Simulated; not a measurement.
Measured values for gaseous ClNO, which the calculations below try to reproduce:

- first ionisation energy: 10.87 ± 0.01 eV (first ionisation energy; a printed reference work)
- enthalpy of formation of the gas: 51.71 kJ/mol (gas, from elements at 298.15 K; a printed reference work)

Isolated molecule at its PBE0-D4/def2-TZVP geometry; functionals in def2-TZVPP unless another set is named (B3LYP with VWN-RPA, HSE06 in its plane-wave form), frozen cores in correlated methods, CBS from the def2 triple- and quadruple-zeta sets. Differences are taken before rounding.

```xyz
3

Cl   -1.414   -0.379    0.268
N     0.295    0.522    0.058
O     1.119   -0.144   -0.326
```

First ionisation energy. 

| level | vertical value (eV) | minus threshold (eV) |
| --- | --- | --- |
| PBE-D4/def2-TZVPP | 11.19 | +0.32 |
| r2SCAN-D4/def2-TZVPP | 11.28 | +0.41 |
| PBE0-D4/def2-TZVPP | 11.29 | +0.42 |
| B3LYP-D4/def2-TZVPP | 11.35 | +0.48 |
| ωB97X-V/def2-TZVPP | 11.22 | +0.35 |
| ωB97M-V/def2-TZVPP | 11.21 | +0.34 |
| B2PLYP/def2-TZVPP | 11.23 | +0.36 |
| −ε(HOMO), PBE | 7.25 | -3.62 |
| −ε(HOMO), r2SCAN | 7.58 | -3.29 |
| −ε(HOMO), PBE0 | 8.59 | -2.28 |
| −ε(HOMO), B3LYP | 8.37 | -2.50 |
| −ε(HOMO), CAM-B3LYP | 9.90 | -0.97 |
| −ε(HOMO), ωB97M-V | 10.70 | -0.17 |

Computed values are vertical, without zero-point energy or spin–orbit coupling. Wavefunction rows are missing: the cation's UHF reference was doubtful (a large T1 diagnostic, spin contamination or a higher state). The printed value is taken as a threshold, so the last column holds the cation's relaxation energy and the change of zero-point energy as well as each level's error.

Enthalpy of formation of the gas. Computed from the atomization enthalpy at 298.15 K (harmonic PBE0-D4 terms, -10.2 kJ/mol) and tabulated enthalpies of the gaseous atoms (Cl 121.3, N 472.4, O 249.2 kJ/mol).

```json
{"level": "LDA (SPW92)", "ΔfH (kJ/mol)": "-262.1", "error (kJ/mol)": "-313.8", "error with the atoms' spin–orbit term (kJ/mol)": "-309.9"}
{"level": "PBE-D4", "ΔfH (kJ/mol)": "-88.4", "error (kJ/mol)": "-140.1", "error with the atoms' spin–orbit term (kJ/mol)": "-136.2"}
{"level": "revPBE-D4", "ΔfH (kJ/mol)": "-39.7", "error (kJ/mol)": "-91.4", "error with the atoms' spin–orbit term (kJ/mol)": "-87.6"}
{"level": "BLYP-D4", "ΔfH (kJ/mol)": "-43.4", "error (kJ/mol)": "-95.1", "error with the atoms' spin–orbit term (kJ/mol)": "-91.3"}
{"level": "r2SCAN-D4", "ΔfH (kJ/mol)": "23.8", "error (kJ/mol)": "-28.0", "error with the atoms' spin–orbit term (kJ/mol)": "-24.1"}
{"level": "B97M-V", "ΔfH (kJ/mol)": "27.4", "error (kJ/mol)": "-24.4", "error with the atoms' spin–orbit term (kJ/mol)": "-20.5"}
{"level": "PBE0-D4", "ΔfH (kJ/mol)": "41.0", "error (kJ/mol)": "-10.7", "error with the atoms' spin–orbit term (kJ/mol)": "-6.9"}
{"level": "B3LYP-D4", "ΔfH (kJ/mol)": "38.6", "error (kJ/mol)": "-13.1", "error with the atoms' spin–orbit term (kJ/mol)": "-9.3"}
{"level": "HSE06-D4", "ΔfH (kJ/mol)": "37.8", "error (kJ/mol)": "-13.9", "error with the atoms' spin–orbit term (kJ/mol)": "-10.0"}
{"level": "BHLYP-D4", "ΔfH (kJ/mol)": "191.8", "error (kJ/mol)": "+140.0", "error with the atoms' spin–orbit term (kJ/mol)": "+143.9"}
{"level": "CAM-B3LYP-D4", "ΔfH (kJ/mol)": "60.6", "error (kJ/mol)": "+8.9", "error with the atoms' spin–orbit term (kJ/mol)": "+12.7"}
{"level": "ωB97X-V", "ΔfH (kJ/mol)": "49.8", "error (kJ/mol)": "-1.9", "error with the atoms' spin–orbit term (kJ/mol)": "+2.0"}
{"level": "ωB97M-V", "ΔfH (kJ/mol)": "48.4", "error (kJ/mol)": "-3.3", "error with the atoms' spin–orbit term (kJ/mol)": "+0.5"}
{"level": "B2PLYP", "ΔfH (kJ/mol)": "55.9", "error (kJ/mol)": "+4.1", "error with the atoms' spin–orbit term (kJ/mol)": "+8.0"}
{"level": "HF/def2-TZVPP", "ΔfH (kJ/mol)": "664.5", "error (kJ/mol)": "+612.8", "error with the atoms' spin–orbit term (kJ/mol)": "+616.6"}
{"level": "MP2/def2-TZVPP", "ΔfH (kJ/mol)": "46.8", "error (kJ/mol)": "-4.9", "error with the atoms' spin–orbit term (kJ/mol)": "-1.1"}
{"level": "CCSD/def2-TZVPP", "ΔfH (kJ/mol)": "173.1", "error (kJ/mol)": "+121.4", "error with the atoms' spin–orbit term (kJ/mol)": "+125.3"}
{"level": "CCSD(T)/def2-SVP", "ΔfH (kJ/mol)": "166.4", "error (kJ/mol)": "+114.7", "error with the atoms' spin–orbit term (kJ/mol)": "+118.5"}
{"level": "CCSD(T)/def2-TZVPP", "ΔfH (kJ/mol)": "109.3", "error (kJ/mol)": "+57.6", "error with the atoms' spin–orbit term (kJ/mol)": "+61.5"}
{"level": "CCSD(T)/def2-QZVPP", "ΔfH (kJ/mol)": "80.6", "error (kJ/mol)": "+28.9", "error with the atoms' spin–orbit term (kJ/mol)": "+32.7"}
{"level": "CCSD(T)/CBS(def2)", "ΔfH (kJ/mol)": "61.2", "error (kJ/mol)": "+9.5", "error with the atoms' spin–orbit term (kJ/mol)": "+13.4"}
```

The correlated rows leave the inner cores out, which matters more the more heavy atoms there are, and atoms without a core potential lack scalar relativity. CBS extrapolates CCSD(T) itself. Spin–orbit coupling is missing. By measured atomic levels (NIST) it lowers the free Cl, O atoms by 3.8 kJ/mol in all (net of the upper levels that are filled at 298 K, where the tabulated enthalpies count them), which would raise every computed enthalpy of formation by as much; the last column holds it. The basis matters little for the functionals: in def2-QZVPPD, which is larger and has diffuse functions, the values of PBE-D4, r2SCAN-D4, B3LYP-D4 and ωB97M-V move by -2.0 to +0.2 kJ/mol. T1 diagnostic (CCSD/def2-TZVPP): 0.021 for the molecule, at most 0.007 for the free atoms (Cl).

Printed values of unclear phase, band, conformer or kind, lengths of unclear kind with two decimals, and values that a second check didn't accept are left out.

Wall-clock times of runs on species here (3 atoms): BLYP-D4/def2-TZVPP single point, 0.5 s; PBE-D4/def2-TZVPP single point, 0.65 s; r2SCAN-D4/def2-TZVPP single point, 1.1 s; wB97X-V/def2-TZVPP single point, 1.5 s; CCSD(T)/def2-TZVPP single point, 2.5 s; PBE0-D4/def2-TZVP vibrational analysis, 6.5 s. They ran on 2 threads of AMD EPYC 7R13. The hosts were shared, so the times are rough. The program was a development build.
